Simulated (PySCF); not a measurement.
# One shape, several levels: KI (Potassium Iodide)

Wanted: a comparison of 6 runs (HF/3-21G, B2PLYP/def2-TZVPPD, BHLYP/def2-TZVPPD, SVWN5/def2-TZVPPD, revPBE/def2-TZVPPD, SCS-MP2/def2-TZVPPD) of KI (Potassium Iodide). Input form: a Python script.

The calculation is run with PySCF 2.14.0.

1 further run of the same task is left out (set aside as unsound or not needed).

**What is known from experiment.**

The equilibrium K–I distance is 5.7596 a₀ (about 3.0 Å) in a reference compilation [2]; as an equilibrium value, it compares directly with the minimum of a calculated potential curve. Other compiled values are a dipole moment of 10.82 D [3] and an electron affinity of 0.728 ± 0.01 eV [1].

The compiled bond energy is 326 kJ/mol [5]. Spin-orbit coupling lowers the ground level of the free iodine atom by about 0.3 eV, so a calculation that omits it overestimates the energy of dissociation into neutral atoms by about 30 kJ/mol. The enthalpy of formation of the gas from the elements at 298 K is −29.8 kcal/mol, an older compiled value [6].

For dissociation into K⁺ and I⁻, two compiled well depths disagree: 4.601 eV [4] and 0.1622 a.u., or about 4.4 eV [2]. The first is preferable, because the bond energy above, combined with the ionisation energy of potassium and the electron affinity of iodine, leads to about 4.7 eV. The second is an old value, a few percent too low.

Two further values are doubtful. The appearance potential of KI⁺ from the vapour, 8.2 ± 0.3 eV [7], lies about 1 eV above later ionisation energies. The ¹²⁷I quadrupole coupling, 60 MHz in magnitude [8], is an old, rough figure and probably too small.

Sources

[1] a printed reference work, on electron affinities of molecules and radicals
[2] a printed reference work, on semiempirical potential curves for alkali halide diatomics
[3] a printed reference work, on molecular shape, bond polarity and dipole moments
[4] a printed reference work, on ionic bond model for alkali halide molecules
[5] a printed reference work, on melting points, boiling points and bond dissociation energies
[6] a printed reference work, on thermodynamic tables of gaseous halides and elements
[7] a printed reference work, on appearance potentials of alkali halide vapours
[8] a printed reference work, on nuclear quadrupole coupling in diatomic halides

This is context; the session makes no direct comparison.

### Step 1. Starting point

KI has 2 atoms, charge 0, and is taken as a singlet. SMILES: `[K][I]`. The bond length is the measured one.

Bond lengths: K1–I2 3.048 Å.

### Step 2. The energy at HF/3-21G (run 1)

calc.py

```python
from pyscf import gto

system = gto.Mole()
system.atom = [
    ('K', (0.000000, 0.000000, 0.000000)),
    ('I', (0.000000, 0.000000, 3.047844)),
]
system.max_memory = 1860
system.basis = '3-21g'
system.verbose = 3
system.build()

mf = system.RHF()
mf.conv_tol = 1e-10
mf.kernel()
if not mf.converged:
    mf = mf.newton().run(mf.mo_coeff, mf.mo_occ)

etot = mf.e_tot
print('Final energy', etot)
```

On the command line:

```
$ OMP_NUM_THREADS=1 python calc.py
```

Log:

```text
converged SCF energy = -7483.54372806859
Final energy -7483.54372806859
```

It took 0.76 s on 1 thread of Arm Neoverse V2, shared host; peak memory 0.13 GiB.

### Step 3. A single-point energy at B2PLYP/def2-TZVPPD (core potential) (run 2)

input.py

```python
# Potassium Iodide
from pyscf import gto, dft, mp

mol = gto.M(
    atom='''
K        0.000000       0.000000       0.000000
I        0.000000       0.000000       3.047844
''',
    charge=0,
    verbose=3,
    ecp={'I': 'def2-svp'},
    max_memory=1860,
    basis='def2-tzvppd',
)

calc0 = dft.RKS(mol)
calc0.xc = '0.53*HF + 0.47*B88, 0.73*LYP'
calc0.conv_tol = 1e-10
calc0.grids.level = 5
calc0.kernel()
if not calc0.converged:
    calc0 = calc0.newton().run(calc0.mo_coeff, calc0.mo_occ)

pt = mp.MP2(calc0, frozen=9).run()
energy = calc0.e_tot + 0.27 * pt.e_corr
print('PT2 part  %.8f' % (0.27 * pt.e_corr))
print('E(%s) = %.9f' % ('B2PLYP', energy))
```

On the command line:

```
$ OMP_NUM_THREADS=1 python input.py
```

Log:

```text
converged SCF energy = -897.194643146486
E(RMP2) = -897.957648333048  E_corr = -0.763005186561787
E(SCS-RMP2) = -897.880611100024  E_corr = -0.685967953537783
PT2 part  -0.20601140
E(B2PLYP) = -897.400654547
```

Wall time 8.7 s (1 thread of Arm Neoverse V2, shared host); peak memory 0.45 GiB.

Runs 3 to 5 aren't shown in full; the table further down has their settings and results.

### Step 4. A single-point energy at SCS-MP2/def2-TZVPPD (core potential) (run 6)

run.py

```python
# Potassium Iodide
from pyscf import gto, scf, mp

mol = gto.M(
    atom='K 0.000000 0.000000 0.000000; I 0.000000 0.000000 3.047844',
    max_memory=1860,
    basis='def2-tzvppd',
    ecp={'I': 'def2-svp'},
    verbose=3,
)

myscf = scf.RHF(mol)
myscf.conv_tol = 1e-10
myscf.kernel()
if not myscf.converged:
    myscf = myscf.newton().run(myscf.mo_coeff, myscf.mo_occ)

pt = mp.MP2(myscf, frozen=9).run()
etot = myscf.e_tot + 1.2 * pt.e_corr_os + pt.e_corr_ss / 3
print('E(%s) = %.9f' % ('SCS-MP2', etot))
```

On the command line:

```
$ OMP_NUM_THREADS=1 python run.py
```

Log:

```text
converged SCF energy = -895.908313406227
E(RMP2) = -896.568592920839  E_corr = -0.660279514611656
E(SCS-RMP2) = -896.501033320384  E_corr = -0.592719914156777
E(SCS-MP2) = -896.501033320
```

It took 2.2 s on 1 thread of Arm Neoverse V2, shared host; peak memory 0.23 GiB.

### Step 5. The series

```csv
run,level,core potential,frozen core orbitals,energy (Eh),dipole moment (D) of the reference,HOMO energy (eV),LUMO energy (eV),wall time
1,HF/3-21G,–,–,-7483.543728,12.84,-7.42,-0.57,0.76 s
2,B2PLYP/def2-TZVPPD (core potential),def2-svp,9,-897.400655,11.19,-6.33,-1.13,8.7 s
3,BHLYP/def2-TZVPPD (core potential),def2-svp,–,-897.680326,11.16,-6.39,-1.26,8.4 s
4,SVWN5/def2-TZVPPD (core potential),def2-svp,–,-895.575269,10.57,-4.66,-1.97,5.1 s
5,revPBE/def2-TZVPPD (core potential),def2-svp,–,-897.651853,10.61,-4.45,-2.08,7.8 s
6,SCS-MP2/def2-TZVPPD (core potential),def2-svp,9,-896.501033,11.56,-7.82,-0.45,2.2 s
```

### Step 6. Outcome

| quantity | value |
| --- | --- |
| run 6: total energy | -896.50103 Eh |
| run 6: dipole moment (Hartree–Fock density) | 11.56 D |
| run 6: HOMO energy (Hartree–Fock orbitals) | -7.82 eV |
| run 6: LUMO energy (Hartree–Fock orbitals) | -0.45 eV |
| run 6: HOMO–LUMO gap (Hartree–Fock orbitals) | 7.37 eV |
| run 6: correlation energy (9 core orbitals frozen) | -592.7 mEh |

**Reading.** Over runs 1, 2, 3, 4, 5 the dipole moment (its size) runs from 10.57 D (SVWN5/def2-TZVPPD) to 12.84 D (HF/3-21G). The two ends differ in method and basis and core potential. Over runs 1, 2, 3, 4, 5 the HOMO–LUMO gap runs from 2.37 eV (revPBE/def2-TZVPPD) to 6.85 eV (HF/3-21G). Totals of different functionals can't be ranked against each other. Some runs of one species differ in core potentials or relativity; totals across that change don't compare. In run 1 relativity is left out where basis or elements ask for it. All runs together took 33 s, the longest 8.7 s.
